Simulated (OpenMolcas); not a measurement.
# doublet BrF+ at 3 levels

Wanted: a comparison of 3 runs (UBLYP/cc-pVTZ, UPBE0/cc-pVTZ, ROCCSD(T)/cc-pVTZ) of doublet BrF+. 

The calculation is run with OpenMolcas 26.06.

3 further runs of the same task are left out: 3 that didn't finish.

**What is known from experiment.**

All values here are compiled ones for gaseous BrF, better suited to checking a calculation broadly than to fine tests.

The bond length is given as 1.76 Å, mainly from molecular spectroscopy [4], and as 1.7556 Å [5]. The second is an older value, slightly below the usual equilibrium length of 1.76 Å, so its last two digits should carry little weight.

The bond dissociation energy is 59.4 kcal/mol at 298 K [9]. The same figure recurs elsewhere [10][11] and counts once; it is old, and some later compilations give more. A static calculation without spin-orbit coupling should come out roughly 4 kcal/mol higher, mostly because of the splitting in atomic bromine. Zero-point energy, about 1 kcal/mol, is nearly cancelled by the thermal correction to 298 K.

The formation enthalpy is −58.6 kJ/mol at 298.15 K [1], −12.1 ± 0.4 kcal/mol (about −51 kJ/mol) at 0 K [3], and −93.8 kJ/mol in another compilation [2]. The first two agree once the heat content of the elements, chiefly condensed bromine, is allowed for. Combined with the enthalpies of the gaseous atoms, −58.6 kJ/mol also reproduces the dissociation energy above, whereas −93.8 kJ/mol would require a bond stronger by some 35 kJ/mol and is doubtful.

The dipole moment is listed as 1.42 D [6] and 1.29 D [7]. The lower figure is an old microwave value, and later measurements support the higher.

The ⁷⁹Br quadrupole coupling is 1089.0 MHz in magnitude [8], an old value that tests the size of the computed field gradient but not its sign.

Sources

[1] a printed reference work, on standard electrode potentials and thermochemical data tables
[2] a printed reference work, on standard thermodynamic properties of inorganic substances
[3] a printed reference work, on enthalpies of formation of small gas molecules
[4] a printed reference work, on bond energies and bond lengths of simple molecules
[5] a printed reference work, on bond force constants and lengths of diatomic molecules
[6] a printed reference work, on molecular shape, bond polarity and dipole moments
[7] a printed reference work, on preparation and properties of halogen fluorides
[8] a printed reference work, on nuclear quadrupole coupling in diatomic halides
[9] a printed reference work, on bond dissociation energies of gaseous molecules
[10] a printed reference work, on lone pairs, electronegativity and diatomic bond energies
[11] a printed reference work, on thermodynamic properties of gaseous interhalogen compounds

The runs below aren't set against these values.

### Step 1. Starting point

The species is BrF+ (2 atoms), meant as a doublet with charge +1. SMILES of the parent species: `FBr`. The coordinates come from a PBE0-D4/def2-TZVP relaxation. That shape belongs to the parent species and isn't relaxed for this state.

Bond lengths: F1–Br2 1.754 Å.

### Step 2. The energy at UBLYP/cc-pVTZ (run 1)

Input file geom.xyz:

```xyz
2

F      0.000000     0.000000     0.023210
Br     0.000000     0.000000     1.776730
```

Input file mol.input:

```
&GATEWAY
BasLib
$CurrDir
Coord
geom.xyz
Basis
cc-pVTZ
Group
NoSym
&SEWARD
GridInput
Grid=UltraFine
End of Grid
&SCF
UHF
Charge
1
Spin
2
KSDFT
BLYP
Thresholds
1e-10 1e-07 1e-07 1e-05
PrOrbitals
1 2
```

The basis set cc-pVTZ is read from a file made from the Basis Set Exchange's data (not shown).

Run with:

```bash
$ export MOLCAS_MEM=1860
$ pymolcas mol.input > mol.log
```

The log of the run:

```text
--- Start Module: gateway ---
[...]
--- Stop Module: gateway /rc=_RC_ALL_IS_WELL_ ---
--- Start Module: seward ---
[...]
      Basis functions           73
--- Stop Module: seward /rc=_RC_ALL_IS_WELL_ ---
[...]
--- Start Module: scf ---
[...]
       Convergence after  32 Iterations
[...]
::    Total KS-DFT energy                           -2673.6255132539
[...]
      Total spin, S                                     0.5007448413
[...]
      Total electronic charge=   43.000000
      Total            charge=    1.000000
[...]
      Dipole Moment (debye):
      Origin of the operator (angstrom)=    0.0000    0.0000    1.4365
                   X= -3.7930E-15               Y= -1.8550E-15               Z=  1.3688E+00           Total=  1.3688E+00
      Center of Charge (angstrom)
[...]
--- Stop Module: scf /rc=_RC_ALL_IS_WELL_ ---
[...]
```

Wall time 22 s (1 thread of Arm Neoverse V2, shared host); peak memory 0.42 GiB.

### Step 3. The energy at UPBE0/cc-pVTZ (run 2)

Input file run.inp:

```
&gateway
baslib = $CurrDir
coord
2
angstrom
F        0.000000       0.000000       0.023210
Br       0.000000       0.000000       1.776730
basis = cc-pVTZ
group = NoSym
&seward
gridinput
Grid=UltraFine
End of Grid
&scf
uhf
charge = 1
spin = 2
ksdft = PBE0
thresholds = 1e-10 1e-07 1e-07 1e-05
prorbitals = 1 1
```

The basis set cc-pVTZ is read from a file made from the Basis Set Exchange's data (not shown).

Run with:

```bash
$ export MOLCAS_MEM=1860
$ pymolcas run.inp > run.log
```

The log of the run:

```text
--- Start Module: gateway ---
[...]
--- Stop Module: gateway /rc=_RC_ALL_IS_WELL_ ---
--- Start Module: seward ---
[...]
      Basis functions           73
--- Stop Module: seward /rc=_RC_ALL_IS_WELL_ ---
[...]
--- Start Module: scf ---
[...]
       Convergence after  28 Iterations
[...]
::    Total KS-DFT energy                           -2673.1900324647
[...]
      Total spin, S                                     0.5017148030
[...]
      Total electronic charge=   43.000000
      Total            charge=    1.000000
[...]
      Dipole Moment (debye):
      Origin of the operator (angstrom)=    0.0000    0.0000    1.4365
                   X= -4.0461E-15               Y= -3.1043E-15               Z=  1.6384E+00           Total=  1.6384E+00
      Center of Charge (angstrom)
[...]
--- Stop Module: scf /rc=_RC_ALL_IS_WELL_ ---
[...]
```

It took 20 s on 1 thread of Arm Neoverse V2, shared host; peak memory 0.42 GiB.

### Step 4. A single-point energy at ROCCSD(T)/cc-pVTZ (run 3)

Input file input.xyz:

```xyz
2

F      0.000000     0.000000     0.023210
Br     0.000000     0.000000     1.776730
```

Input file mol.input:

```
* BrF CCSD(T)
>>> EXPORT MOLCAS_PRINT=2

&GATEWAY
  BasLib=$CurrDir
  Coord=input.xyz
  Basis=cc-pVTZ
  Group=NoSym

&SEWARD

&SCF
  UHF
  Charge=1
  Spin=2
  Thresholds=1e-10 1e-07 1e-07 1e-05
  PrOrbitals=1 1

&RASSCF
  FileOrb=$Project.UnaOrb
  Spin=2
  Nactel=1 0 0
  Inactive=21
  Ras2=1
  OutOrbitals=Canonical
  OrbListing=NoCore

&MOTRA
  JobIph
  Frozen=10

&CCSDT
  CCT
  Triples=3
  Iterations=80
  Accuracy=1e-08
  Extrapolation=5 4
```

The basis set cc-pVTZ is read from a file made from the Basis Set Exchange's data (not shown).

Run with:

```bash
$ export MOLCAS_MEM=1860
$ pymolcas mol.input > mol.log
```

The log of the run:

```text
--- Start Module: gateway ---
[...]
--- Stop Module: gateway /rc=_RC_ALL_IS_WELL_ ---
[...]
      Basis functions           73
[...]
       Convergence after  30 Iterations
[...]
::    Total SCF energy                              -2671.4547192107
[...]
      Total spin, S                                     0.5082967332
[...]
      Number of active orbitals                  1
[...]
      Spin quantum number                      0.5
[...]
      Active orbitals                            1
[...]
      Number of CSFs                             1
[...]
      Number of root(s) required                 1
[...]
      Convergence after  8 iterations
[...]
      printout of CI-coefficients larger than  0.05 for root  1
      energy=   -2671.449203
      conf/sym  1     Coeff  Weight
             1  u   1.00000 1.00000
      Natural orbitals and occupation numbers for root  1
      sym 1:   1.000000
      ************************************************************************************************************************
      *                                                    Final results                                                     *
[...]
::    RASSCF root number  1 Total energy:  -2671.44920282
[...]
      Total electronic charge=   43.000000
      Total            charge=    1.000000
[...]
      Dipole Moment (debye):
      Origin of the operator (angstrom)=    0.0000    0.0000    1.4365
                   X=  4.4218E-09               Y=  1.1393E-08               Z=  2.2323E+00           Total=  2.2323E+00
      Center of Charge (angstrom)
[...]
--- Start Module: motra ---
[...]
      *** WARNING: Default frozen orbitals is overwritten by user input.
      *** Default values:  15
[...]
--- Stop Module: motra /rc=_RC_ALL_IS_WELL_ ---
--- Start Module: ccsdt ---
[...]
      Convergence after                    21  Iterations
      Total energy (diff) :   -2671.92247750       0.00000000
[...]
 METHOD                       : CCSD+T(CCSD)+<T3(1)WT1>+<T3(1)UT2> = CCSD(T)
[...]
       CCSD     =     -2671.9224775016037
[...]
--- Stop Module: ccsdt /rc=_RC_ALL_IS_WELL_ ---
[...]
```

Wall time 26 s (1 thread of Arm Neoverse V2, shared host); peak memory 0.42 GiB.

### Step 5. The series

```
run              level  integration grid  frozen core orbitals   energy (Eh)  HOMO energy (eV)  LUMO energy (eV)   ⟨S²⟩  wall time
  1      UBLYP/cc-pVTZ         UltraFine                     –  -2673.625513            -15.82            -15.78  0.751       22 s
  2      UPBE0/cc-pVTZ         UltraFine                     –  -2673.190032            -17.56            -14.78  0.753       20 s
  3  ROCCSD(T)/cc-pVTZ                 –                    10  -2671.940996                 –                 –      –       26 s
```

### Step 6. Results

| quantity | value |
| --- | --- |
| run 3: total energy | -2671.94100 Eh |
| run 3: (T) correction | -18.52 mEh |

In words: Totals of different functionals can't be ranked against each other. All runs together took 68 s, the longest 26 s.
